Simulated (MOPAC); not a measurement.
# PM6-D3H4 run of H2Se (hydrogen selenide)

What is the vertical ionisation energy of H2Se (hydrogen selenide) at PM6-D3H4? 

The results are computed with MOPAC 23.2.5.

1 further run of the same task is left out (set aside as unsound or not needed).

**What is known from experiment.**

All values here are for gaseous H₂Se and are taken from reference works.

Infrared spectroscopy gives the three fundamentals of the ground state, X ¹A₁: the symmetric stretch ν₁ at 2344.5 cm⁻¹, the bend ν₂ at 1034.2 cm⁻¹ and the antisymmetric stretch ν₃ at 2357.8 cm⁻¹ [1]. The two stretches are thus only 13.3 cm⁻¹ apart. These are observed transitions, not harmonic wavenumbers. Anharmonicity places the stretches roughly 90 cm⁻¹, and the bend roughly 20 cm⁻¹, below the harmonic values that a static calculation yields.

Infrared and microwave spectroscopy together give the ground-state rotational constants A₀ = 8.1703 cm⁻¹, B₀ = 7.7272 cm⁻¹ and C₀ = 3.9013 cm⁻¹ [1]. They are averaged over the zero-point vibration, which makes C₀ slightly smaller than the constant of the equilibrium geometry. The same techniques give a ground-state H–Se–H angle of 91° [1].

Other compiled structural data agree closely with this angle, at 91.0° [3] and 90.6° [5]. The Se–H bond length is listed as 1.46 Å [3] and as 1.47 Å [4]; the longer figure is an old one, and the usual length is 1.46 Å. The compiled angles and lengths describe the geometry well enough for a general check, but they are not a fine test of a calculated structure.

Ultraviolet absorption shows a diffuse A–X band with its maximum at 1970 Å [1], or about 6.3 eV. This is the position of greatest absorption, not the origin of the electronic transition. Rydberg series in the ultraviolet converge to a first ionisation potential of 9.881 eV [1]. Another compiled value for the first ionisation energy is 9.892 ± 0.005 eV [2], higher by 0.011 eV, or about twice the quoted uncertainty.

For the electric dipole moment, a compiled value of 0.4 D [3] is old and coarse. It is well below the usual value of about 0.63 D and is a poor reference for a calculated moment.

Sources

[1] a printed reference work, on molecular constants of electronic states of triatomic hydrides
[2] a printed reference work, on ionisation energies of gas-phase atoms and small molecules
[3] a printed reference work, on dipole moments and bond data of small molecules
[4] a printed reference work, on XH stretching frequencies of simple hydrides
[5] a printed reference work, on bond lengths and angles of gas-phase molecules

This is context; the session makes no direct comparison.

**1. Starting point**

The species is H2Se (3 atoms), meant as a singlet with charge 0. As SMILES, `[SeH2]`. Geometry: optimised at PM6-D3H4.

Bond lengths: Se1–H2 1.466 Å, Se1–H3 1.466 Å. Angles: H2–Se1–H3 91.0°.

**2. Vibrational wavenumbers at PM6-D3H4**

input.mop

```
PM6-D3H4 FORCE THERMO(298,398,100) THREADS=1 AUX(PRECISION=6)
H2Se

Se     0.554935 +1    -0.258064 +1     0.299136 +1
H      0.027640 +1     1.100279 +1     0.141975 +1
H     -0.594263 +1    -0.814271 +1    -0.420398 +1
```

Run with:

```
$ mopac input.mop
```

input.out:

```text
MOPAC v23.2.5
PM6-D3H4 CALCULATION RESULTS

 *  PM6-D3H4   - CORRECT DISPERSION AND HYDROGEN BOND TERMS USING THE D3H4 METHOD
 *  FORCE      - FORCE CALCULATION SPECIFIED
 *  THREADS=1  - MULTI-THREADING NOT USED
 *  AUX        - OUTPUT AUXILIARY INFORMATION
 *  THERMO     - THERMODYNAMIC QUANTITIES TO BE CALCULATED
PM6-D3H4 FORCE THERMO(298,398,100) THREADS=1 AUX(PRECISION=6)
 H2Se

   ATOM   CHEMICAL          X               Y               Z
  NUMBER   SYMBOL      (ANGSTROMS)     (ANGSTROMS)     (ANGSTROMS)

     1      Se          0.55493500  *  -0.25806400  *   0.29913600  *
     2       H          0.02764000  *   1.10027900  *   0.14197500  *
     3       H         -0.59426300  *  -0.81427100  *  -0.42039800  *

          CARTESIAN COORDINATES

    NO.       ATOM           X           Y           Z

     1        Se          0.5549     -0.2581      0.2991
     2         H          0.0276      1.1003      0.1420
     3         H         -0.5943     -0.8143     -0.4204

           Empirical Formula: H2 Se  =     3 atoms

      MOLECULAR POINT GROUP   :   C2v

      RHF CALCULATION, NO. OF DOUBLY OCCUPIED LEVELS = 4

          HEAT OF FORMATION =      -2.300080 KCALS/MOLE

          CARTESIAN COORDINATE DERIVATIVES

   NUMBER  ATOM         X            Y            Z

     1      Se      0.000643     0.015886     0.000000
     2       H     -0.006620     0.005611     0.000000
     3       H      0.005977    -0.021497     0.000000

 DIPOLE           X         Y         Z       TOTAL
 POINT-CHG.     0.475     0.483     0.000     0.678
 HYBRID         0.450     0.458     0.000     0.642
 SUM            0.925     0.941     0.000     1.320

          GRADIENT NORM =   0.02874

          MOLECULAR WEIGHT =   80.98

          ROTATIONAL CONSTANTS IN CM(-1)

          A =    8.12404984   B =    7.65726853   C =    3.94187797

           PRINCIPAL MOMENTS OF INERTIA IN UNITS OF 10**(-40)*GRAM-CM**2

          A =        3.4457   B =        3.6557   C =        7.1014

          ORIENTATION OF MOLECULE IN FORCE CALCULATION

    NO.       ATOM         X         Y         Z

     1         Se      -0.0179   -0.0182    0.0000
     2          H       1.4476   -0.0182    0.0000
     3          H      -0.0428    1.4471    0.0000

    FIRST DERIVATIVES WILL BE USED IN THE CALCULATION OF SECOND DERIVATIVES

          ESTIMATED TIME TO COMPLETE CALCULATION =        0.14 SECONDS

    FOR POINT-GROUP C2v  THERE ARE   4 UNIQUE SYMMETRY FUNCTIONS.

 STEP:   1 TIME =     0.00 SECS, INTEGRAL =      0.00 TIME LEFT: 172799.99
 STEP:   2 TIME =     0.00 SECS, INTEGRAL =      0.00 TIME LEFT: 172799.99
 STEP:   3 TIME =     0.01 SECS, INTEGRAL =      0.01 TIME LEFT: 172799.98
 STEP:   4 TIME =     0.00 SECS, INTEGRAL =      0.01 TIME LEFT: 172799.98
 STEP:   5 TIME =     0.00 SECS, INTEGRAL =      0.01 TIME LEFT: 172799.98
 STEP:   6 TIME =     0.00 SECS, INTEGRAL =      0.01 TIME LEFT: 172799.98
 STEP:   7                       INTEGRAL =      0.01 TIME LEFT: 172799.98
 STEP:   8                       INTEGRAL =      0.01 TIME LEFT: 172799.98
 STEP:   9                       INTEGRAL =      0.01 TIME LEFT: 172799.98

(To convert to Hartree/Bohr^2, multiply by (10^(-21) x N x a0^2)/(4.184 x 627.51) =  0.0642)

           FORCE MATRIX IN MILLIDYNES/ANGSTROM

                 Se  1       H  2       H  3
 ------------------------------------------
    Se    1   5.715713
     H    2   3.695860   3.688731
     H    3   3.696213   0.373882   3.688731

          HEAT OF FORMATION =      -2.300080 KCALS/MOLE

          ZERO POINT ENERGY       8.764 KCAL/MOL

           NORMAL COORDINATE ANALYSIS (Total motion = 1 Angstrom)

   Root No.       1         2         3

                 1 A1      1 B2      2 A1

                1126.4    2491.0    2513.2

           1   -0.0063   -0.0064   -0.0062
           2   -0.0064    0.0063   -0.0063
           3    0.0000   -0.0000    0.0000
           4   -0.0045    0.4955    0.4956
           5    0.4955    0.0001   -0.0019
           6   -0.0000   -0.0000   -0.0000
           7    0.4955    0.0086   -0.0103
           8    0.0042   -0.4954    0.4955
           9   -0.0000    0.0000   -0.0000

           MASS-WEIGHTED COORDINATE ANALYSIS (NORMAL COORDINATES)

   Root No.       1         2         3

                 1 A1      1 B2      2 A1

                1126.4    2491.0    2513.2

           1   -0.0787   -0.0807   -0.0777
           2   -0.0800    0.0793   -0.0791
           3    0.0000   -0.0000    0.0000
           4   -0.0064    0.7026    0.7027
           5    0.7026    0.0002   -0.0026
           6   -0.0000   -0.0000   -0.0000
           7    0.7026    0.0121   -0.0146
           8    0.0059   -0.7025    0.7026
           9   -0.0000    0.0000   -0.0000

          DESCRIPTION OF VIBRATIONS

 VIBRATION          1    1A1         ATOM PAIR     ENERGY CONTRIBUTION    RADIAL
 FREQUENCY          1126.43         Se1 -- H 3         +50.0% ( 50.7%)      0.9%
 TRANSITION DIPOLE   0.0897         Se1 -- H 2         +50.0% ( 50.7%)      0.8%
 TRAVEL (Ang.)       0.3447
 REDUCED MASS        0.5039
 EFFECTIVE MASS      1.2650
 FORCE CONSTANT      0.3767

 VIBRATION          2    1B2         ATOM PAIR     ENERGY CONTRIBUTION    RADIAL
 FREQUENCY          2491.00         Se1 -- H 3         +50.0% ( 71.0%)     99.0%
 TRANSITION DIPOLE   0.9000         Se1 -- H 2         +50.0% ( 71.0%)     99.0%
 TRAVEL (Ang.)       0.2317
 REDUCED MASS        0.5041
 EFFECTIVE MASS      1.2209
 FORCE CONSTANT      1.8429

 VIBRATION          3    2A1         ATOM PAIR     ENERGY CONTRIBUTION    RADIAL
 FREQUENCY          2513.18         Se1 -- H 2         +50.0% ( 70.4%)     99.1%
 TRANSITION DIPOLE   0.7393         Se1 -- H 3         +50.0% ( 70.4%)     99.1%
 TRAVEL (Ang.)       0.2308
 REDUCED MASS        0.5036
 EFFECTIVE MASS      1.2139
 FORCE CONSTANT      1.8740

      SYMMETRY NUMBER FOR POINT-GROUP C2v =  2

          SYSTEM IS A GROUND STATE

 H2Se

          MOLECULE IS NOT LINEAR

          THERE ARE  3 GENUINE VIBRATIONS IN THIS SYSTEM
          THIS THERMODYNAMICS CALCULATION IS LIMITED TO
          MOLECULES WHICH HAVE NO INTERNAL ROTATIONS

                    CALCULATED THERMODYNAMIC PROPERTIES
                                          *
   TEMP. (K)   PARTITION FUNCTION   H.O.F.    ENTHALPY  HEAT CAPACITY ENTROPY
                                   KCAL/MOL   CAL/MOLE    CAL/K/MOL  CAL/K/MOL

 298.00  VIB.     0.1004D+01                    14.1385     0.2610     0.0561
         ROT.     0.1687D+03                   888.2803     2.9808    13.1714
         INT.     0.1694D+03                   902.4188     3.2418    13.2275
         TRA.     0.7045D+27                  1480.4672     4.9680    39.0868
         TOT.                       -2.300    2382.8860     8.2098    52.3143

 298.00  VIB.     0.1004D+01                    14.1385     0.2610     0.0561
         ROT.     0.1687D+03                   888.2803     2.9808    13.1714
         INT.     0.1694D+03                   902.4188     3.2418    13.2275
         TRA.     0.7045D+27                  1480.4672     4.9680    39.0868
         TOT.                       -2.300    2382.8860     8.2098    52.3143

 398.00  VIB.     0.1018D+01                    57.5265     0.6196     0.1792
         ROT.     0.2604D+03                  1186.3609     2.9808    14.0339
         INT.     0.2650D+03                  1243.8874     3.6004    14.2131
         TRA.     0.1087D+28                  1977.2682     4.9680    40.5243
         TOT.                       -1.462    3221.1557     8.5684    54.7374

   *: NOTE: HEATS OF FORMATION ARE RELATIVE TO THE
            ELEMENTS IN THEIR STANDARD STATE AT 298K
              (=  Standard Enthalpy of Formation).

            Hvib:  Zero-point energy is not included.
                   frequencies of less than zero cm-1 are not included.
            Hrot = (3/2)RT
            Htra = (3/2)RT + pV = (5/2)RT

            Heat capacity is Cp, not Cv

           FORCE CONSTANT IN CARTESIAN COORDINATES (Millidynes/A)

    ATOM   CHEMICAL       X               Y               Z
   NUMBER   SYMBOL  FORCE CONSTANT  FORCE CONSTANT  FORCE CONSTANT

      1      Se        4.022414        4.033964        0.003483
      2       H        3.671114        0.371871        0.001191
      3       H        0.373231        3.669754        0.001191

 *                    *
 * JOB ENDED NORMALLY *
 *                    *

 TOTAL JOB TIME:             0.02 SECONDS

 == MOPAC DONE ==
```

Wall time 0.04 s (1 thread of Arm Neoverse N1, shared host).

**3. The doublet cation: a single-point energy at PM6-D3H4**

calc.mop

```
PM6-D3H4 1SCF CHARGE=1 DISP AUX(PRECISION=6) THREADS=1
PM6-D3H4 energy

Se 0.554935 1 -0.258064 1 0.299136 1
H 0.027640 1 1.100279 1 0.141975 1
H -0.594263 1 -0.814271 1 -0.420398 1
```

Run with:

```
$ mopac calc.mop
```

calc.out:

```text
MOPAC v23.2.5
PM6-D3H4 CALCULATION RESULTS

 *  PM6-D3H4   - CORRECT DISPERSION AND HYDROGEN BOND TERMS USING THE D3H4 METHOD
 *
 *
 *
 *                 CHARGE ON SYSTEM = +1
 *
 *
 *
 *  1SCF       - DO 1 SCF AND THEN STOP
 *  THREADS=1  - MULTI-THREADING NOT USED
 *  AUX        - OUTPUT AUXILIARY INFORMATION
 *  DISP       - PRINT DISPERSION AND HYDROGEN BOND ENERGIES
PM6-D3H4 1SCF CHARGE=1 DISP AUX(PRECISION=6) THREADS=1
 PM6-D3H4 energy

   ATOM   CHEMICAL          X               Y               Z
  NUMBER   SYMBOL      (ANGSTROMS)     (ANGSTROMS)     (ANGSTROMS)

     1      Se          0.55493500  *  -0.25806400  *   0.29913600  *
     2       H          0.02764000  *   1.10027900  *   0.14197500  *
     3       H         -0.59426300  *  -0.81427100  *  -0.42039800  *

          CARTESIAN COORDINATES

    NO.       ATOM           X           Y           Z

     1        Se          0.5549     -0.2581      0.2991
     2         H          0.0276      1.1003      0.1420
     3         H         -0.5943     -0.8143     -0.4204

           Empirical Formula: H2 Se  =     3 atoms

      MOLECULAR POINT GROUP   :   C2v

          UHF CALCULATION, NO. OF ALPHA ELECTRONS =    4
                           NO. OF BETA  ELECTRONS =    3

 -------------------------------------------------------------------------------
 PM6-D3H4 1SCF CHARGE=1 DISP AUX(PRECISION=6) THREADS=1
 PM6-D3H4 energy

     1SCF WAS SPECIFIED, SO BFGS WAS NOT USED
     SCF FIELD WAS ACHIEVED

                              PM6-D3H4 CALCULATION

          FINAL HEAT OF FORMATION =        197.88676 KCAL/MOL =     827.95820 KJ/MOL

          TOTAL ENERGY            =      -3691.56298 KCAL/MOL = ELECTRONIC ENERGY + CORE-CORE REPULSION
          ENERGY OF ATOMS         =       3888.96922 KCAL/MOL
                              SUM =        197.40624 KCAL/MOL
          DISPERSION ENERGY       =         -0.00076 KCAL/MOL
          H - H CORRECTION ENERGY =          0.48128 KCAL/MOL
                              SUM =        197.88676 KCAL/MOL = FINAL HEAT OF FORMATION

          TOTAL ENERGY            =       -160.08132 EV
          ELECTRONIC ENERGY       =       -247.23113 EV
          CORE-CORE REPULSION     =         87.14981 EV
          COSMO AREA              =         65.16 SQUARE ANGSTROMS
          COSMO VOLUME            =         48.67 CUBIC ANGSTROMS

          IONIZATION POTENTIAL    =         16.734421 EV
          ALPHA SOMO LUMO (EV)    =        -16.734 -4.666
          BETA  SOMO LUMO (EV)    =        -18.406 -8.599
          NO. OF ALPHA ELECTRONS  =          4
          NO. OF BETA  ELECTRONS  =          3
          MOLECULAR WEIGHT        =         80.9758         POINT GROUP:  C2v

          MOLECULAR DIMENSIONS (Angstroms)

            Atom       Atom       Distance
            H     3    H     2     2.09010
            H     2   Se     1     1.02745
            H     3   Se     1     0.00000

          SCF CALCULATIONS        =          1

          WALL-CLOCK TIME         =      0.016 SECONDS
          COMPUTATION TIME        =      0.012 SECONDS

   ATOM   CHEMICAL          X               Y               Z
  NUMBER   SYMBOL      (ANGSTROMS)     (ANGSTROMS)     (ANGSTROMS)

     1      Se          0.55493500  *  -0.25806400  *   0.29913600  *
     2       H          0.02764000  *   1.10027900  *   0.14197500  *
     3       H         -0.59426300  *  -0.81427100  *  -0.42039800  *

                             CARTESIAN COORDINATES

   1   Se        0.554935000    -0.258064000     0.299136000
   2    H        0.027640000     1.100279000     0.141975000
   3    H       -0.594263000    -0.814271000    -0.420398000

           Empirical Formula: H2 Se  =     3 atoms

      MOLECULAR POINT GROUP   :   C2v

          ALPHA EIGENVALUES
 -27.44351 -20.06122 -19.42003 -16.73442  -4.66632  -3.75174

           BETA EIGENVALUES
 -24.81880 -19.81481 -18.40551  -8.59885  -4.53299  -3.72302

              NET ATOMIC CHARGES AND DIPOLE CONTRIBUTIONS

  ATOM NO.   TYPE          CHARGE      No. of ELECS.   s-Pop       p-Pop
    1         Se           0.762170        5.2378     1.97976     3.25807
    2          H           0.118920        0.8811     0.88108
    3          H           0.118909        0.8811     0.88109
 DIPOLE           X         Y         Z       TOTAL
 POINT-CHG.    -0.857     0.410    -0.448     1.051
 HYBRID        -0.612     0.293    -0.320     0.750
 SUM           -1.469     0.703    -0.768     1.801

          ATOMIC ORBITAL ELECTRON POPULATIONS

     Atom    s        px        py        pz
    1 Se   1.97976   1.07344   1.15634   1.02829
    2  H   0.88108
    3  H   0.88109

                    (SZ)    =    0.500000
                    (S**2)  =    0.759115

          ATOMIC ORBITAL SPIN POPULATIONS

    Atom   Total    s     px     py     pz
         Atomic
    1 Se  1.1337  0.002  0.295  0.075  0.762
    2  H -0.0669 -0.067
    3  H -0.0668 -0.067

 *                    *
 * JOB ENDED NORMALLY *
 *                    *

 TOTAL JOB TIME:             0.02 SECONDS

 == MOPAC DONE ==
```

It took 0.04 s on 1 thread of Arm Neoverse N1, shared host.

**4. Results**

At PM6-D3H4:

```
                                          quantity           value
                run 2, PM6-D3H4: heat of formation   -2.3 kcal/mol
       run 2, PM6-D3H4: lowest harmonic wavenumber       1126 cm⁻¹
      run 2, PM6-D3H4: highest harmonic wavenumber       2513 cm⁻¹
                run 2, PM6-D3H4: zero-point energy     36.7 kJ/mol
                      doublet cation: total energy     -5.88288 Eh
        doublet cation: HOMO energy (over α and β)       -16.73 eV
        doublet cation: LUMO energy (over α and β)        -8.60 eV
                 doublet cation: dispersion energy     0.00 kJ/mol
                 doublet cation: heat of formation  197.9 kcal/mol
                              doublet cation: ⟨S²⟩           0.759
vertical ionisation energy (to the doublet cation)        8.681 eV
```

In words: Removing an electron at fixed nuclei costs 8.68 eV (200 kcal/mol). All 3 modes (run 2, PM6-D3H4) are real, so the shape is a minimum at this level.
